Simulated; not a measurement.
C$_{2}$H$_{4}$O$_{2}$S (`O=S1(=O)CC1`) in the gas phase. Isolated molecule at its PBE0-D4/def2-TZVP geometry; functionals in def2-TZVPP (B3LYP with VWN-RPA, HSE06 in its plane-wave form), frozen cores in correlated methods, CBS from the def2 triple- and quadruple-zeta sets.

```xyz
9

O    -0.986    1.646    0.893
S    -0.180    0.990   -0.094
O     0.377    1.695   -1.212
C    -0.554   -0.676   -0.374
C     0.742   -0.359    0.473
H    -1.391   -1.096    0.170
H    -0.391   -1.061   -1.374
H     1.692   -0.552   -0.013
H     0.692   -0.587    1.531
```

How does PBE0-D4 compare with experiment for the C–C bond length?

PBE0-D4/def2-TZVP gives 1.580 Å at equilibrium, -0.010 Å from the printed value. Lengths from spectra or diffraction are often vibrational averages, up to about 0.01 Å longer.

The measured value is 1.59 Å (C-C; a printed reference work).
